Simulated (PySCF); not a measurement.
# HS (SMILES [SH]) at UMP2/6-31G(d) (spherical functions)

Aim: the energy change on altering one bond length of HS at UMP2/6-31G* (spherical functions), from 2 runs. 

Program for the calculation: PySCF 2.14.0.

11 further runs of the same task are left out: 11 set aside as unsound or not needed.

**Experimental background.**

HS is a diatomic radical with a single S–H σ bond and an unpaired electron in a π orbital that is essentially a sulfur 3p lone-pair orbital. All values here are taken from reference works.

The ground-state bond length is 1.341 Å [9], in line with the usual equilibrium distance. The harmonic frequency of the same state is 2697.0 cm⁻¹ [9]; this is an older value, and later measurements run from about the same figure to some 15 cm⁻¹ above it. The bond dissociation energy D₀ is given as 3.53 eV [8], which is low against the usual value of about 3.6 eV. As a D₀, it is smaller than the well depth of a calculated potential curve by the zero-point energy, about 0.17 eV.

The bond is only weakly polar, with a dipole moment of 0.758 D [7].

Removing an electron from the π shell takes 10.4219 ± 0.0004 eV [4]. Adding one fills that shell and gives closed-shell HS⁻; the electron affinity is listed as 2.319 ± 0.01 eV [5] and as 2.314 eV [6], a difference that lies within the uncertainty of the first.

For the gas-phase enthalpy of formation, the values are 143.0 ± 0.8 kJ/mol at 298 K [3], 138.5 ± 8 kJ/mol at 298 K [2] and 145 ± 20 kJ/mol [1]. They span 6.5 kJ/mol and agree within their uncertainties, the first being much the most tightly bounded.

Sources

[1] a printed reference work, on thermochemical and electrochemical data tables
[2] a printed reference work, on heats of formation of free radicals
[3] a printed reference work, on enthalpies of formation of free radicals
[4] a printed reference work, on ionisation energies of gas-phase atoms and small molecules
[5] a printed reference work, on electron affinities from negative-ion charge transfer reactions
[6] a printed reference work, on electron affinities and ionization of atoms and molecules
[7] a printed reference work, on electric dipole moments of small molecules
[8] a printed reference work, on spectroscopic constants of diatomic molecules
[9] a printed reference work, on ab initio calculations of small molecule properties

The runs below aren't set against these values.

## Step 1: The system as given

The species is HS (2 atoms), meant as a doublet with charge 0. SMILES: `[SH]`. Geometry: relaxed at GFN2-xTB.

Bond lengths: S1–H2 1.330 Å.

## Step 2: A single-point energy at UMP2/6-31G(d) (spherical functions)

File job.py:

```python
from pyscf import gto, scf, mp

molecule = gto.Mole()
molecule.atom = '''
S      1.073383    -0.350865     0.551970
H     -1.073383     0.350865    -0.551970
'''
molecule.verbose = 4
molecule.spin = 1
molecule.basis = '6-31g*'
molecule.max_memory = 1860
molecule.unit = 'bohr'
molecule.build()

calc0 = scf.UHF(molecule)
calc0.conv_tol = 1e-10
calc0.kernel()
if not calc0.converged:
    calc0 = calc0.newton().run(calc0.mo_coeff, calc0.mo_occ)

pt = mp.MP2(calc0, frozen=5).run()
e_final = pt.e_tot
print('E(%s) = %.9f' % ('MP2', e_final))
```

Run with:

```sh
OMP_NUM_THREADS=1 python job.py
```

Standard output:

```text
PySCF version 2.14.0

[INPUT] num. atoms = 2
[INPUT] num. electrons = 17
[INPUT] charge = 0
[INPUT] spin (= nelec alpha-beta = 2S) = 1
[INPUT] symmetry False subgroup None
[INPUT] Mole.unit = bohr
[INPUT] Symbol           X                Y                Z      unit          X                Y                Z       unit  Magmom
[INPUT]  1 S      0.568009822189  -0.185669762109   0.292089945112 AA    1.073383000000  -0.350865000000   0.551970000000 Bohr   0.0
[INPUT]  2 H     -0.568009822189   0.185669762109  -0.292089945112 AA   -1.073383000000   0.350865000000  -0.551970000000 Bohr   0.0

nuclear repulsion = 6.36460290095406
number of shells = 10
number of NR pGTOs = 55
number of NR cGTOs = 20
basis = 6-31g*
ecp = {}

[... 19 lines left out ...]
WARN: beta  nocc = 8  HOMO -0.299445471677916 >= LUMO -0.299445471677907
[... 46 lines left out ...]
converged SCF energy = -398.062964455606  <S^2> = 0.75763933  2S+1 = 2.0076248
[... 1 line left out ...]
******** <class 'pyscf.mp.ump2.UMP2'> ********
nocc = (np.int64(4), np.int64(3)), nmo = (15, 15)
frozen orbitals 5
E(UMP2) = -398.159172672312  E_corr = -0.0962082167064525
E(SCS-UMP2) = -398.160731284287  E_corr = -0.0977668286809302
E_corr(same-spin) = -0.0204034977309379
E_corr(oppo-spin) = -0.0758047189755146
E(MP2) = -398.159172672
```

It took 0.78 s on 1 thread of Arm Neoverse V1, shared host; peak memory 0.12 GiB.

## Step 3: The distorted shape, same level

File job.py:

```python
from pyscf import gto, mp

molecule = gto.Mole()
molecule.atom = '''
S      2.146844    -0.701755     1.103980
H     -1.073383     0.350865    -0.551970
'''
molecule.basis = '6-31g*'
molecule.verbose = 4
molecule.unit = 'bohr'
molecule.max_memory = 1860
molecule.charge = 0
molecule.spin = 1
molecule.build()

mf = molecule.UHF()
mf.conv_tol = 1e-10
mf.kernel()
if not mf.converged:
    mf = mf.newton().run(mf.mo_coeff, mf.mo_occ)

pt = mp.MP2(mf, frozen=5).run()
etot = pt.e_tot
print('E(%s) = %.9f' % ('MP2', etot))
```

Run with:

```sh
OMP_NUM_THREADS=1 python job.py
```

Standard output:

```text
PySCF version 2.14.0

[INPUT] num. atoms = 2
[INPUT] num. electrons = 17
[INPUT] charge = 0
[INPUT] spin (= nelec alpha-beta = 2S) = 1
[INPUT] symmetry False subgroup None
[INPUT] Mole.unit = bohr
[INPUT] Symbol           X                Y                Z      unit          X                Y                Z       unit  Magmom
[INPUT]  1 S      1.136060920200  -0.371352753649   0.584201057311 AA    2.146844000000  -0.701755000000   1.103980000000 Bohr   0.0
[INPUT]  2 H     -0.568009822189   0.185669762109  -0.292089945112 AA   -1.073383000000   0.350865000000  -0.551970000000 Bohr   0.0

nuclear repulsion = 4.24296603587786
number of shells = 10
number of NR pGTOs = 55
number of NR cGTOs = 20
basis = 6-31g*
ecp = {}

[... 19 lines left out ...]
WARN: beta  nocc = 8  HOMO -0.286916232416971 >= LUMO -0.286916232416964
[... 50 lines left out ...]
converged SCF energy = -397.971225180124  <S^2> = 0.76929956  2S+1 = 2.0192073
[... 1 line left out ...]
******** <class 'pyscf.mp.ump2.UMP2'> ********
nocc = (np.int64(4), np.int64(3)), nmo = (15, 15)
frozen orbitals 5
E(UMP2) = -398.078853336908  E_corr = -0.107628156784125
E(SCS-UMP2) = -398.0828429392  E_corr = -0.11161775907597
E_corr(same-spin) = -0.020233879690362
E_corr(oppo-spin) = -0.087394277093763
E(MP2) = -398.078853337
```

Run time: 0.8 s. Hardware: 1 thread of Arm Neoverse V1, shared host; peak memory 0.12 GiB.

## Step 4: What came out

At UMP2/6-31G* (spherical functions), 5 core orbitals frozen:

| quantity | value |
| --- | --- |
| first shape: total energy | -398.15917 Eh |
| first shape: dipole moment (Hartree–Fock density) | 1.08 D |
| first shape: HOMO energy (Hartree–Fock orbitals) (highest over α and β) | -10.24 eV |
| first shape: LUMO energy (Hartree–Fock orbitals) (lowest over α and β) | 0.18 eV |
| first shape: correlation energy (5 core orbitals frozen) | -96.2 mEh |
| first shape: ⟨S²⟩ of the reference determinant | 0.758 |
| distorted shape: total energy | -398.07885 Eh |
| distorted shape: dipole moment (Hartree–Fock density) | 0.69 D |
| distorted shape: HOMO energy (Hartree–Fock orbitals) (highest over α and β) | -10.46 eV |
| distorted shape: LUMO energy (Hartree–Fock orbitals) (lowest over α and β) | 0.07 eV |
| distorted shape: correlation energy (5 core orbitals frozen) | -107.6 mEh |
| distorted shape: ⟨S²⟩ of the reference determinant | 0.769 |
| energy change with the S1–H2 bond stretched from 1.330 to 1.995 Å | 2.186 eV |

What this shows: With the S1–H2 bond stretched from 1.330 to 1.995 Å the energy rises by 2.19 eV (50 kcal/mol). The first shape isn't relaxed at this level, so the change isn't measured from a minimum.
